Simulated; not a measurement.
# 3 structures of MgS: ranking of polymorphs by energy in Python

Which structure of MgS is lowest? A script is to give a ranking of polymorphs by energy; the system is 3 structures of MgS.

All numbers are computed with an electronic-structure code through its Python package. Level of theory: DFT LDA, plane waves, PAW.

**What was measured.**

From a printed reference work, data compilation, for a bulk crystal of MgS at 294.15 K: lattice constant a 5.2023 Å.

The results are compared with them further down.

### Step 1. The system

MgS P6_3mc: It takes space group P6_3mc (No. 186, hexagonal). The conventional cell has a = 4.035 Å, b = 4.035 Å, c = 6.432 Å, α = 90.00°, β = 90.00°, γ = 120.00°. Mg (site symmetry 3m) has 4 S at 2.45 to 2.47 Å as nearest neighbours. S (site symmetry 3m) is surrounded by 4 Mg at 2.45 to 2.47 Å.

MgS Fm-3m: Symmetry: Fm-3m, No. 225, cubic system. The conventional cell has a = 5.203 Å, b = 5.203 Å, c = 5.203 Å, α = 90.00°, β = 90.00°, γ = 90.00°. Mg (site symmetry m-3m) is surrounded by 6 S at 2.60 Å. Around S (site symmetry m-3m) lie 6 Mg at 2.60 Å.

MgS F-43m: Symmetry: F-43m, No. 216, cubic system. Conventional cell: a = 5.666 Å, b = 5.666 Å, c = 5.666 Å, α = 90.00°, β = 90.00°, γ = 90.00°. Mg (site symmetry -43m) is surrounded by 4 S at 2.45 Å. S (site symmetry -43m) has 4 Mg at 2.45 Å as nearest neighbours.

No structure file is read: the coordinates are typed or built in the script.

### Step 2. The code

Input file run_polymorphs.py:

```python
from dataclasses import dataclass
import warnings

import dft as az
from ase import Atoms
import numpy as np
import spglib


@dataclass
class Settings:
    functional: str = 'LDA'
    cutoff_ev: int = 450
    kspacing: float = 0.3
    filling: str = 'gaussian'
    width_ev: float = 0.01


opts = Settings()


def solve(name, crystal):
    calc = (
        crystal.calculation()
        .functional(opts.functional)
        .basis(opts.cutoff_ev)
        .kpoints(spacing=opts.kspacing)
        .occupations(opts.filling, width=opts.width_ev)
        .stress()
        .band_table()
    )
    calc = calc.relax(force_tolerance=0.02, cell=True)
    return calc.run()


def space_group(outcome):
    sites = outcome.report['lattice']['sites']
    kinds = sorted({site['symbol'] for site in sites})
    cell = (outcome.lattice.cell_ang, [site['position_frac'] for site in sites], [kinds.index(site['symbol']) for site in sites])
    return spglib.get_spacegroup(cell, symprec=0.01)


def volume_per_atom(outcome):
    return abs(np.linalg.det(outcome.lattice.cell_ang)) / len(outcome.lattice.sites)

warnings.simplefilter('ignore', az.DeckWarning)

phases = {}
p6_3mc = (
    az.Lattice.from_parameters(4.03462, 4.03462, 6.43229, alpha=90, beta=90, gamma=120)
    .space_group(186)
    .atom('Mg', [2 / 3, 1 / 3, 0.49575])
    .atom('S', [1 / 3, 2 / 3, 0.37924])
)
phases['P6_3mc'] = p6_3mc
fm_3m = (
    az.Lattice.of([0.0, 2.60165, 2.60165], [2.60165, 0.0, 2.60165], [2.60165, 2.60165, 0.0])
    .atom('Mg', [0.0, 0.0, 0.0])
    .atom('S', [0.5, 0.5, 0.5])
)
phases['Fm-3m'] = fm_3m
atoms = Atoms(
    ['Mg', 'S'],
    scaled_positions=[
        [0.0, 0.0, 0.0],
        [0.75, 0.75, 0.75],
    ],
    cell=[
        [0.0, 2.83312, 2.83312],
        [2.83312, 0.0, 2.83312],
        [2.83312, 2.83312, 0.0],
    ],
    pbc=True,
)
f_43m = az.Crystal.from_ase(atoms)
phases['F-43m'] = f_43m

done = {}
for name, crystal in phases.items():
    done[name] = solve(name, crystal)
    print(f'{name}: {done[name].report["energy_sigma0_ev"]:.4f} eV, {len(done[name].lattice.sites)} atoms')

energy = {name: o.report['energy_sigma0_ev'] / len(o.lattice.sites) for name, o in done.items()}
lowest = min(energy.values())
rows = [(name, len(o.lattice.sites), 1000 * (energy[name] - lowest), space_group(o), volume_per_atom(o)) for name, o in done.items()]
rows.sort(key=lambda row: row[2])
print('| phase | atoms | dE (meV/atom) | space group | V (A^3/atom) |')
print('| --- | --- | --- | --- | --- |')
for row in rows:
    print(f'| {row[0]} | {row[1]:d} | {row[2]:.1f} | {row[3]} | {row[4]:.3f} |')
```

### Step 3. The input behind the calls

The engine receives this input (first run):

```yaml
crystal:
  lattice:
    a: 4.03462
    b: 4.03462
    c: 6.43229
    alpha: 90.0
    beta: 90.0
    gamma: 120.0
  space_group: 186
  atoms:
    - { symbol: Mg, position: [0.6666666666666666, 0.3333333333333333, 0.49575] }
    - { symbol: S, position: [0.3333333333333333, 0.6666666666666666, 0.37924] }
basis:
  ecutwfc: 450.0
kpoints:
  mp_grid:
    kspacing: 0.3
hamiltonian:
  xc: lda
scf:
  occupations:
    method: gaussian
    width: 0.01
relax:
  f_tol: 0.02
  cell: {}
output:
  stress: true
  eigenvalues: true
```

### Step 4. Running it

Run with:

```
python run_polymorphs.py
```

The log of the run:

```text
P6_3mc: -5548.0447 eV, 4 atoms
Fm-3m: -2774.1780 eV, 2 atoms
F-43m: -2774.0049 eV, 2 atoms
| phase | atoms | dE (meV/atom) | space group | V (A^3/atom) |
| --- | --- | --- | --- | --- |
| Fm-3m | 2 | 0.0 | Fm-3m (225) | 16.861 |
| P6_3mc | 4 | 77.8 | P6_3mc (186) | 21.859 |
| F-43m | 2 | 86.6 | F-43m (216) | 21.863 |
```

It took 25 s on 1 thread of Arm Neoverse V2, shared host; peak memory 0.41 GiB.

### Step 5. Inputs of later runs

The engine's inputs for the other runs:

Run 2, against run 1:

```diff
@@ -3,7 +3,3 @@
-    a: 4.03462
-    b: 4.03462
-    c: 6.43229
-    alpha: 90.0
-    beta: 90.0
-    gamma: 120.0
-  space_group: 186
+    - [0.0, 2.60165, 2.60165]
+    - [2.60165, 0.0, 2.60165]
+    - [2.60165, 2.60165, 0.0]
@@ -11,2 +7,2 @@
-    - { symbol: Mg, position: [0.6666666666666666, 0.3333333333333333, 0.49575] }
-    - { symbol: S, position: [0.3333333333333333, 0.6666666666666666, 0.37924] }
+    - { symbol: Mg, position: [0.0, 0.0, 0.0] }
+    - { symbol: S, position: [0.5, 0.5, 0.5] }
```

Run 3, against run 1:

```diff
@@ -3,7 +3,3 @@
-    a: 4.03462
-    b: 4.03462
-    c: 6.43229
-    alpha: 90.0
-    beta: 90.0
-    gamma: 120.0
-  space_group: 186
+    - [0.0, 2.83312, 2.83312]
+    - [2.83312, 0.0, 2.83312]
+    - [2.83312, 2.83312, 0.0]
@@ -11,2 +7,2 @@
-    - { symbol: Mg, position: [0.6666666666666666, 0.3333333333333333, 0.49575] }
-    - { symbol: S, position: [0.3333333333333333, 0.6666666666666666, 0.37924] }
+    - { symbol: Mg, position: [0.0, 0.0, 0.0] }
+    - { symbol: S, position: [0.7499999999999999, 0.7499999999999999, 0.7499999999999999] }
```

### Step 6. Run by run

From the records of these 3 runs:

| run | system | space group at the end | energy from run 2 (meV/atom) | final volume (Å³/atom) | pressure (GPa) | gap on the mesh (eV) | SCF cycles in all | CPU time (s) |
| --- | --- | --- | --- | --- | --- | --- | --- | --- |
| 1 | MgS (4 atoms) | P6_3mc | 77.84 | 21.86 | 0.01 | 3.35 | 24 | 17 |
| 2 | MgS (2 atoms) | Fm-3m | 0.00 | 16.86 | 0.04 | 2.87 | 19 | 2.5 |
| 3 | MgS (2 atoms) | F-43m | 86.56 | 21.86 | 0.05 | 3.37 | 18 | 4.6 |

### Step 7. How the relaxation of run 1 went

Relaxation path:

```
step  E - E(step 1) (eV/cell)  largest force component (eV/Å)  pressure (GPa)  volume (Å³)
   1                   0.0000                          0.0516           -2.08        90.68
   2                  -0.0202                          0.0247           -0.63        88.37
   3                  -0.0222                          0.0038            0.04        87.39
   4                  -0.0222                          0.0004            0.01        87.44
   5                  -0.0221                          0.0004            0.01        87.44
```

Step 1 is the start. Step 5 repeats the geometry before it on a plane-wave basis chosen anew for that cell, so its energy need not be comparable with the rows above.

|  | before | after | change |
| --- | --- | --- | --- |
| a (Å) | 4.035 | 3.985 | -1.2 % |
| b (Å) | 4.035 | 3.985 | -1.2 % |
| c (Å) | 6.432 | 6.357 | -1.2 % |
| volume (Å³/atom) | 22.67 | 21.86 | -3.6 % |
| shortest distance (Å) | 2.447 | 2.420 | -1.1 % |
| space group (0.01 Å) | P6_3mc | P6_3mc | same |

The run keeps the 12 symmetry operations of the start, so it could not have lowered the symmetry.

### Step 8. How the relaxation of run 2 went

The steps of the relaxation:

| step | energy from step 1 (eV/cell) | largest force component (eV/Å) | pressure (GPa) | volume (Å³) |
| --- | --- | --- | --- | --- |
| 1 | 0.0000 | 0.0000 | -3.27 | 35.22 |
| 2 | -0.0154 | 0.0000 | -0.55 | 33.96 |
| 3 | -0.0158 | 0.0000 | 0.04 | 33.72 |
| 4 | -0.0157 | 0.0000 | 0.04 | 33.72 |

Step 1 is the start. Step 4 repeats the geometry before it on a plane-wave basis chosen anew for that cell, so its energy need not be comparable with the rows above.

Lengths and angles in the start's conventional setting:

|  | before | after | change |
| --- | --- | --- | --- |
| a (Å) | 5.203 | 5.129 | -1.4 % |
| b (Å) | 5.203 | 5.129 | -1.4 % |
| c (Å) | 5.203 | 5.129 | -1.4 % |
| volume (Å³/atom) | 17.61 | 16.86 | -4.2 % |
| shortest distance (Å) | 2.602 | 2.564 | -1.4 % |
| space group (0.01 Å) | Fm-3m | Fm-3m | same |

Forces and stress were held to the start's 48 operations: a distortion of lower symmetry was not tested.

### Step 9. Summary of results

```
        quantity          value
   runs compared              3
          lowest  run 2 (Fm-3m)
next above it by  77.8 meV/atom
```

**Reading.** By space group at the end of each run: Fm-3m (+0 meV an atom, 16.9 Å³), P6_3mc (+78 meV an atom, 21.9 Å³) and F-43m (+87 meV an atom, 21.9 Å³). In run 1, over 3 moves the cell shrank by 3.6 % in volume, and the space group stayed P6_3mc. A measured lattice constant a of MgS is 5.2023 Å (294.15 K; a printed reference work, data compilation); the calculated 5.129 Å misses it by -1.4 %. That is the cell relaxed with LDA, without thermal expansion or zero-point motion. In run 2, the volume shrank by 4.2 % over 2 moves, and the space group stayed Fm-3m. Caveats:
- The ranking holds among these structures alone, at zero temperature; the ground state may be another structure. Differences under 10 to 15 meV an atom lie within the error of mesh and functional.
